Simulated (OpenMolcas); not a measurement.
# A workflow on HS (SMILES [SH])

Wanted: the energy (doublet HS, ROHF/ANO-RCC-MB), then the energy (doublet HS, CASSCF(7,5)/ANO-RCC-VTZP), then the energy (doublet HS, CASPT2(7,5)/ANO-RCC-VTZP), then the energy (singlet HS+, CASPT2(6,5)/ANO-RCC-VTZP) of HS. 

The calculation is run with OpenMolcas 26.06.

**What is known from experiment.**

HS is a diatomic radical with a single S–H σ bond and an unpaired electron in a π orbital that is essentially a sulfur 3p lone-pair orbital. All values here are taken from reference works.

The ground-state bond length is 1.341 Å [9], in line with the usual equilibrium distance. The harmonic frequency of the same state is 2697.0 cm⁻¹ [9]; this is an older value, and later measurements run from about the same figure to some 15 cm⁻¹ above it. The bond dissociation energy D₀ is given as 3.53 eV [8], which is low against the usual value of about 3.6 eV. As a D₀, it is smaller than the well depth of a calculated potential curve by the zero-point energy, about 0.17 eV.

The bond is only weakly polar, with a dipole moment of 0.758 D [7].

Removing an electron from the π shell takes 10.4219 ± 0.0004 eV [4]. Adding one fills that shell and gives closed-shell HS⁻; the electron affinity is listed as 2.319 ± 0.01 eV [5] and as 2.314 eV [6], a difference that lies within the uncertainty of the first.

For the gas-phase enthalpy of formation, the values are 143.0 ± 0.8 kJ/mol at 298 K [3], 138.5 ± 8 kJ/mol at 298 K [2] and 145 ± 20 kJ/mol [1]. They span 6.5 kJ/mol and agree within their uncertainties, the first being much the most tightly bounded.

Sources

[1] a printed reference work, on thermochemical and electrochemical data tables
[2] a printed reference work, on heats of formation of free radicals
[3] a printed reference work, on enthalpies of formation of free radicals
[4] a printed reference work, on ionisation energies of gas-phase atoms and small molecules
[5] a printed reference work, on electron affinities from negative-ion charge transfer reactions
[6] a printed reference work, on electron affinities and ionization of atoms and molecules
[7] a printed reference work, on electric dipole moments of small molecules
[8] a printed reference work, on spectroscopic constants of diatomic molecules
[9] a printed reference work, on ab initio calculations of small molecule properties

This is context; the session makes no direct comparison.

**1. Starting point**

HS has 2 atoms, charge 0, and is taken as a doublet. SMILES: `[SH]`. The coordinates come from a GFN2-xTB relaxation.

Bond lengths: S1–H2 1.330 Å.

**2. A single-point energy at ROHF/ANO-RCC-MB (DKH2) (run 1)**

step1.inp

```
&GATEWAY
 Coord
 2
 bohr
 S      1.07338334    -0.35086545     0.55197010
 H     -1.07338334     0.35086545    -0.55197010
 Basis=ANO-RCC-MB
 Group=NoSym

&SEWARD

&SCF
 UHF
 Spin=2
 PrOrbitals=1 1

&RASSCF
 FileOrb=$Project.UnaOrb
 Spin=2
 Nactel=1 0 0
 Inactive=8
 Ras2=1
 OutOrbitals=Canonical
 OrbListing=Nothing
```

The run is started by

```sh
export MOLCAS_MEM=1860
pymolcas step1.inp > step1.log
```

Log:

```text
--- Start Module: gateway ---
[...]
--- Stop Module: gateway /rc=_RC_ALL_IS_WELL_ ---
[...]
      Basis functions           10
[...]
--- Start Module: scf ---
[...]
       Convergence after   8 Iterations
[...]
::    Total SCF energy                               -399.1306471318
[...]
      Total spin, S                                     0.5009978918
[...]
--- Stop Module: scf /rc=_RC_ALL_IS_WELL_ ---
[...]
--- Start Module: rasscf ---
[...]
      Number of active orbitals                  1
[...]
      Spin quantum number                      0.5
[...]
      Active orbitals                            1
[...]
      Number of CSFs                             1
[...]
      Number of root(s) required                 1
[...]
      Convergence after  5 iterations
[...]
      printout of CI-coefficients larger than  0.05 for root  1
      energy=    -399.130111
      conf/sym  1     Coeff  Weight
             1  u   1.00000 1.00000
      Natural orbitals and occupation numbers for root  1
      sym 1:   1.000000
      ************************************************************************************************************************
      *                                                    Final results                                                     *
[...]
::    RASSCF root number  1 Total energy:   -399.13011073
[...]
      Total electronic charge=   17.000000
      Total            charge=   -0.000000
[...]
      Dipole Moment (debye):
      Origin of the operator (angstrom)=    0.5333   -0.1743    0.2742
                   X= -9.4085E-01               Y=  3.0754E-01               Z= -4.8382E-01           Total=  1.1018E+00
      Quadrupole Moment (debye*angstrom):
[...]
--- Stop Module: rasscf /rc=_RC_ALL_IS_WELL_ ---
[...]
```

Wall time 4.5 s (1 thread of AMD EPYC 7R43 (Zen 3), shared host); peak memory 0.41 GiB.

**3. The energy at CASSCF(7,5)/ANO-RCC-VTZP (DKH2) (run 2)**

step2.input

```
&GATEWAY
Coord
2
bohr
S      1.07338334    -0.35086545     0.55197010
H     -1.07338334     0.35086545    -0.55197010
Basis
ANO-RCC-MB
Group
NoSym
&SEWARD
&RASSCF
FileOrb
$CurrDir/step1.RasOrb
Spin
2
Nactel
7 0 0
Inactive
5
Ras2
5
OrbListing
Nothing
>>> COPY $Project.RunFile RUNFIL1
>>> COPY $Project.RasOrb INPORB
&GATEWAY
Coord
2
bohr
S      1.07338334    -0.35086545     0.55197010
H     -1.07338334     0.35086545    -0.55197010
Basis
ANO-RCC-VTZP
Group
NoSym
&SEWARD
>>> COPY $Project.RunFile RUNFIL2
&EXPBAS
&RASSCF
FileOrb
$Project.ExpOrb
Spin
2
Nactel
7 0 0
Inactive
5
Ras2
5
OrbListing
Nothing
OrbAppear
Compact
```

The run is started by

```sh
export MOLCAS_MEM=1860
pymolcas step2.input > step2.log
```

Log:

```text
--- Start Module: gateway ---
[...]
--- Stop Module: gateway /rc=_RC_ALL_IS_WELL_ ---
[...]
      Basis functions           10
[...]
      Number of active orbitals                  5
[...]
      Spin quantum number                      0.5
[...]
      Active orbitals                            5
[...]
      Number of CSFs                            40
[...]
      Number of root(s) required                 1
[...]
      Convergence after  4 iterations
[...]
      printout of CI-coefficients larger than  0.05 for root  1
      energy=    -399.147991
      conf/sym  11111     Coeff  Weight
             1  222u0  -0.99227 0.98460
            22  202u2  -0.11431 0.01307
      Natural orbitals and occupation numbers for root  1
      sym 1:   1.998425   1.972913   1.999508   1.000000   0.029154
      ************************************************************************************************************************
      *                                                    Final results                                                     *
[...]
::    RASSCF root number  1 Total energy:   -399.14799115
[...]
      Basis functions           48
[...]
--- Start Module: expbas ---
[...]
--- Stop Module: expbas /rc=_RC_ALL_IS_WELL_ ---
--- Start Module: rasscf ---
[...]
      Convergence after 15 iterations
[...]
      Natural orbitals and occupation numbers for root  1
      sym 1:   1.995777   1.977860   1.999563   1.000000   0.026799
      ************************************************************************************************************************
      *                                                    Final results                                                     *
[...]
::    RASSCF root number  1 Total energy:   -399.20327403
[...]
      Total electronic charge=   17.000000
      Total            charge=   -0.000000
[...]
      Dipole Moment (debye):
      Origin of the operator (angstrom)=    0.5333   -0.1743    0.2742
                   X= -6.9097E-01               Y=  2.2586E-01               Z= -3.5532E-01           Total=  8.0914E-01
      Quadrupole Moment (debye*angstrom):
[...]
--- Stop Module: rasscf /rc=_RC_ALL_IS_WELL_ ---
[...]
```

Wall time 7.8 s (1 thread of AMD EPYC 7R43 (Zen 3), shared host); peak memory 0.41 GiB.

Run 3 isn't shown in full; the table further down has it.

**4. The singlet cation: the energy at CASPT2(6,5)/ANO-RCC-VTZP (DKH2, ipea shift 0.25 Eh, pt2 variant SS) (run 4)**

step4.inp

```
* HS CASPT2

&GATEWAY
 Coord
 2
 angstrom
 S        0.568010      -0.185670       0.292090
 H       -0.568010       0.185670      -0.292090
 Basis=ANO-RCC-VTZP
 Group=NoSym

&SEWARD

&RASSCF
 FileOrb=$CurrDir/step2.RasOrb
 Spin=1
 Nactel=6 0 0
 Inactive=5
 Ras2=5
 OrbListing=Nothing
 OrbAppear=Compact

&CASPT2
 Imaginary=0.2
```

The run is started by

```sh
export MOLCAS_MEM=1860
pymolcas step4.inp > step4.log
```

Log:

```text
--- Start Module: gateway ---

                                              &GATEWAY

                       available to each process: 1.9 GB of memory, 1 thread

++    Symmetry information:
      ---------------------

                    Character Table for C1

                             E
                    a        1  x, y, xy, Rz, z, xz, Ry, yz, Rx, I
--

++    Basis set information:
      ----------------------

      Basis set label: S.ANO-RCC...5S4P2D1F.

      Electronic valence basis set:
      ------------------
      Associated Effective Charge  16.000000 au
      Associated Actual Charge     16.000000 au
      Nuclear Model: Point charge

      Shell  nPrim  nBasis  Cartesian Spherical Contaminant
         s      17       5        X
         p      12       4        X
         d       5       2                 X
         f       4       1                 X

      Basis set label: H.ANO-RCC...3S2P1D.

[... 82 lines left out ...]
      Nuclear repulsion energy =    6.36460058
[... 78 lines left out ...]
      No convergence after200 iterations
[... 10 lines left out ...]
      printout of CI-coefficients larger than  0.05 for root  1
[... 1 line left out ...]
      conf/sym  11111     Coeff  Weight
[... 9 lines left out ...]
      *                                                    Final results                                                     *
[... 6 lines left out ...]
      RASSCF energy for state  1                   -398.81611532
[... 12 lines left out ...]
::    RASSCF root number  1 Total energy:   -398.81611532
[... 29 lines left out ...]
      Dipole Moment (debye):
[... 22 lines left out ...]
      LoProp Charges per center

                   S1       H2
      Nuclear     16.0000   1.0000
      Electronic -15.1840  -0.8160

      Total        0.8160   0.1840
--

      Natural Bond Order analysis for root number:  1

++    Natural Bond Order analysis
      ---------------------------
      Based on LoProp computed density
      -------------------------------------------------------------------------------------
      Atom A       Atom B       Bond Order
        S1           H2             0.743
      -------------------------------------------------------------------------------------
      NBO located      1.486 electrons involved in    1 bonds.
      NBO located      1.003 non-bonded electrons on atom S1
      NBO located      0.999 non-bonded electrons on atom S1
      NBO located      1.000 non-bonded electrons on atom S1
      NBO located      1.000 non-bonded electrons on atom S1
      NBO located      1.000 non-bonded electrons on atom S1
      The remaining    1.851 electrons are to be considered as diffuse
--

--

      Average orbitals are written to the RASORB file
      Natural orbitals for root   1 are written to the RASORB.1 file
      Spin density orbitals for root   1 are written to the SPDORB.1 file

--- Stop Module: rasscf /rc=_RC_NOT_CONVERGED_ ---
--- Module rasscf spent 15 seconds ---

.#######################.
.# Convergence problem #.
.#######################.

    Timing: Wall=18.16 User=14.52 System=2.99
```

Wall time 19 s (1 thread of AMD EPYC 7R43 (Zen 3), shared host); peak memory 0.38 GiB.

The run stopped without converging.

**5. All runs side by side**

| run | level | active rule | inactive | partner | energy (Eh) | dipole moment (D) of the reference | wall time |
| --- | --- | --- | --- | --- | --- | --- | --- |
| 1 | ROHF/ANO-RCC-MB (DKH2) | – | – | base | -399.130111 | 1.10 | 4.5 s |
| 2 | CASSCF(7,5)/ANO-RCC-VTZP (DKH2) | frontier window | 5 | base | -399.203274 | 0.81 | 7.8 s |
| 3 | CASPT2(7,5)/ANO-RCC-VTZP (DKH2, ipea shift 0.25 Eh, pt2 variant SS) | frontier window | 5 | base | -399.346724 | 0.81 | 4.5 s |
| 4 | CASPT2(6,5)/ANO-RCC-VTZP (DKH2, ipea shift 0.25 Eh, pt2 variant SS) | frontier window | 5 | cation | not converged | – | 19 s |

**6. Summary of results**

```
                                                       quantity          value
                  run 3, CASPT2(7,5)/ANO-RCC-VTZP: total energy  -399.34672 Eh
run 3, CASPT2(7,5)/ANO-RCC-VTZP: dipole moment (CASSCF density)         0.81 D
```

In run 1 the basis is minimal, so the values are rough. All runs together took 35 s, the longest 19 s. 1 of the 4 runs did not end normally.
